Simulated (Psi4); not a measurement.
# UMP3/cc-pVTZ run of PH (SMILES [PH])

What is the vertical ionisation energy of PH at UMP3/cc-pVTZ? 

Program for the calculation: Psi4 1.11.

2 further runs of the same task are left out: 1 that didn't finish, 1 set aside as unsound or not needed.

**Experimental background.**

The values here are for the free PH radical in the gas phase and its deuterated form PD, all taken from reference works. For the X ³Σ⁻ ground state, an equilibrium P–H bond length of 1.422 Å is tabulated [2]. Rotational analysis of the emission bands of ³¹P²H gives r₀ = 1.429 Å in the same state and 1.461 Å in the excited A ³Π state [3], so the bond lengthens by 0.032 Å on excitation. The r₀ values are effective lengths for the lowest vibrational level and include zero-point motion, which makes them longer than the equilibrium length by roughly 0.01 Å.

The rotational constants B₀, from the electronic emission spectrum, are 8.412 cm⁻¹ (X ³Σ⁻) and 8.025 cm⁻¹ (A ³Π) for ³¹P¹H, and 4.363 and 4.175 cm⁻¹ for the same two states of ³¹P²H [3]. Deuteration nearly halves B₀ because it almost doubles the reduced mass, while the drop from X to A in both isotopologues reflects the longer bond of the excited state. These constants also refer to the lowest vibrational level, and so lie slightly below the equilibrium constants.

The harmonic frequency ωₑ of the ground state is tabulated as 2380 cm⁻¹ [2], but this is an old value, and later measurements give about 2365 cm⁻¹. The electron affinity of the neutral radical is 1.03 eV [1].

Sources

[1] a printed reference work, on molecular dipole moments, polarizabilities and electron affinities
[2] a printed reference work, on ab initio calculations of small molecule properties
[3] a printed reference work, on spectroscopic constants of diatomic molecules

This is context; the session makes no direct comparison.

## 1. The structure to begin with

The species is PH (2 atoms), meant as a triplet with charge 0. SMILES: `[PH]`. Geometry: relaxed at PBE0-D4/def2-TZVP.

Bond lengths: P1–H2 1.428 Å.

## 2. The energy at UMP3/cc-pVTZ

Contents of calc.inp:

```
memory 2200 MB

molecule {
  0 3
  P      0.000000     0.000000    -0.014610
  H      0.000000     0.000000     1.413680
  symmetry c1
}

set globals {
  reference uhf
  puream true
  e_convergence 1e-09
  d_convergence 1e-08
  scf_type pk
  num_frozen_docc 5
  maxiter 100
  mp_type conv
}

result, w = energy("mp3/cc-pVTZ", return_wfn=True)
```

On the command line:

```bash
$ psi4 -n 1 calc.inp calc.out
```

calc.out:

```text
[...]
  Running in c1 symmetry.
[...]
  Nuclear repulsion =    5.557455530774563
[...]
  Multiplicity = 3
[...]
  Nalpha       = 9
  Nbeta        = 7
[...]
    Number of basis functions: 48
[...]
   @UHF iter   1:  -341.28150241548508   -6.04467e-01   2.79802e-03 DIIS/ADIIS
[...]
   @UHF iter  12:  -341.29769969668575   -6.25278e-13   2.74177e-09 DIIS
[...]
   @S^2 Observed:                2.027044270E+00
[...]
    Orbital Energies [Eh]
    ---------------------
    Alpha Occupied:
       1A    -79.968888     2A     -7.511689     3A     -5.413249
       4A     -5.413249     5A     -5.397732     6A     -0.849433
       7A     -0.473900     8A     -0.385622     9A     -0.385622
    Alpha Virtual:
      10A      0.146420    11A      0.284453    12A      0.388140
      13A      0.388140    14A      0.398777    15A      0.398777
      16A      0.407175    17A      0.407175    18A      0.408042
      19A      0.527024    20A      0.742590    21A      0.997716
      22A      0.997716    23A      1.273911    24A      1.489400
      25A      1.489400    26A      1.493866    27A      1.493866
[...]
  @UHF Final Energy:  -341.29769969668575
   => Energetics <=
    Nuclear Repulsion Energy =              5.5574555307745630
    One-Electron Energy =                -483.1806016142028284
    Two-Electron Energy =                 136.3254463867424988
    Total Energy =                       -341.2976996966857541
  UHF NO Occupations:
  HONO-2 :    7  A 1.9871349
  HONO-1 :    8  A 1.0000000
[...]
 Multipole Moments:
 ------------------------------------------------------------------------------------
     Multipole            Electronic (a.u.)      Nuclear  (a.u.)        Total (a.u.)
 ------------------------------------------------------------------------------------
 L = 1.  Multiply by 2.5417464519 to convert [e a0] to [Debye]
 Dipole X            :          0.0000000            0.0000000            0.0000000
 Dipole Y            :          0.0000000            0.0000000            0.0000000
 Dipole Z            :         -1.1270860            1.3381952            0.2111092
 Magnitude           :                                                    0.2111092
[...]
	SCS-MP2 Total Energy (a.u.)        :  -341.40605316490002
	SOS-MP2 Total Energy (a.u.)        :  -341.40708868426464
[...]
	SOS-PI-MP2 Total Energy (a.u.)     :  -341.41550322177073
[...]
	MP2 Total Energy (a.u.)            :  -341.40398212617072
[...]
	SCS-MP3 Total Energy (a.u.)        :  -341.41101787056584
[...]
	MP3 Total Energy (a.u.)            :  -341.42384094883408
[...]
```

It took 9.6 s on 1 thread of Intel Xeon at 2.50GHz (Skylake/Cascade Lake), shared host; peak memory 0.39 GiB.

## 3. The doublet cation

Contents of job.in:

```
memory 2200 MB

molecule system {
  1 2
  P      0.00000000     0.00000000    -0.02760890
  H      0.00000000     0.00000000     2.67146803
  units bohr
  symmetry c1
}

set globals {
  basis cc-pVTZ
  reference uhf
  puream true
  e_convergence 1e-09
  d_convergence 1e-08
  scf_type pk
  num_frozen_docc 5
  maxiter 100
  mp_type conv
}

e_tot, wfn = energy('mp3', return_wfn=True)
```

On the command line:

```bash
$ psi4 -n 1 job.in job.out
```

job.out:

```text
[...]
  Running in c1 symmetry.
[...]
  Nuclear repulsion =    5.557455526100918
[...]
  Multiplicity = 2
[...]
  Nalpha       = 8
  Nbeta        = 7
[...]
    Number of basis functions: 48
[...]
   @UHF iter   1:  -340.90277917548912   -2.25744e-01   3.99045e-03 DIIS/ADIIS
[...]
   @UHF iter  12:  -340.94271766918365   -9.09495e-13   3.52998e-09 DIIS
[...]
   @S^2 Observed:                7.666266681E-01
[...]
    Orbital Energies [Eh]
    ---------------------
    Alpha Occupied:
       1A    -80.364581     2A     -7.898869     3A     -5.802046
       4A     -5.786663     5A     -5.784066     6A     -1.141023
       7A     -0.783547     8A     -0.708257
    Alpha Virtual:
       9A     -0.327072    10A     -0.100529    11A      0.038230
      12A      0.111249    13A      0.129590    14A      0.130862
      15A      0.131608    16A      0.135777    17A      0.143039
      18A      0.153410    19A      0.275036    20A      0.460741
      21A      0.717200    22A      0.721014    23A      0.987133
      24A      1.154235    25A      1.154320    26A      1.161227
[...]
  @UHF Final Energy:  -340.94271766918365
   => Energetics <=
    Nuclear Repulsion Energy =              5.5574555261009175
    One-Electron Energy =                -477.3385623654763776
    Two-Electron Energy =                 130.8383891701918174
    Total Energy =                       -340.9427176691836507
  UHF NO Occupations:
  HONO-2 :    6  A 1.9996898
  HONO-1 :    7  A 1.9919696
[...]
 Multipole Moments:
 ------------------------------------------------------------------------------------
     Multipole            Electronic (a.u.)      Nuclear  (a.u.)        Total (a.u.)
 ------------------------------------------------------------------------------------
 L = 1.  Multiply by 2.5417464519 to convert [e a0] to [Debye]
 Dipole X            :         -0.0000000            0.0000000           -0.0000000
 Dipole Y            :          0.0000000            0.0000000            0.0000000
 Dipole Z            :         -0.9584453            1.3381952            0.3797500
 Magnitude           :                                                    0.3797500
[...]
	SCS-MP2 Total Energy (a.u.)        :  -341.04023332967586
	SOS-MP2 Total Energy (a.u.)        :  -341.04428690019620
[...]
	SOS-PI-MP2 Total Energy (a.u.)     :  -341.05209991796642
[...]
	MP2 Total Energy (a.u.)            :  -341.03212618863512
[...]
	SCS-MP3 Total Energy (a.u.)        :  -341.04507900499834
[...]
	MP3 Total Energy (a.u.)            :  -341.05150888992506
[...]
```

Wall time 9.3 s (1 thread of Intel Xeon at 2.50GHz (Skylake/Cascade Lake), shared host); peak memory 0.39 GiB.

## 4. Summary of results

At UMP3/cc-pVTZ, 5 core orbitals frozen:

```
                                                                  quantity          value
                                                  triplet PH: total energy  -341.42384 Eh
    triplet PH: HOMO energy (Hartree–Fock orbitals) (highest over α and β)      -10.49 eV
     triplet PH: LUMO energy (Hartree–Fock orbitals) (lowest over α and β)        1.33 eV
                   triplet PH: correlation energy (5 core orbitals frozen)     -126.1 mEh
                             triplet PH: ⟨S²⟩ of the reference determinant          2.027
                                              doublet cation: total energy  -341.05151 Eh
doublet cation: HOMO energy (Hartree–Fock orbitals) (highest over α and β)      -19.27 eV
 doublet cation: LUMO energy (Hartree–Fock orbitals) (lowest over α and β)       -8.90 eV
               doublet cation: correlation energy (5 core orbitals frozen)     -108.8 mEh
                         doublet cation: ⟨S²⟩ of the reference determinant          0.767
                        vertical ionisation energy (to the doublet cation)      10.132 eV
```

What this shows: Removing an electron at fixed nuclei costs 10.13 eV (234 kcal/mol).
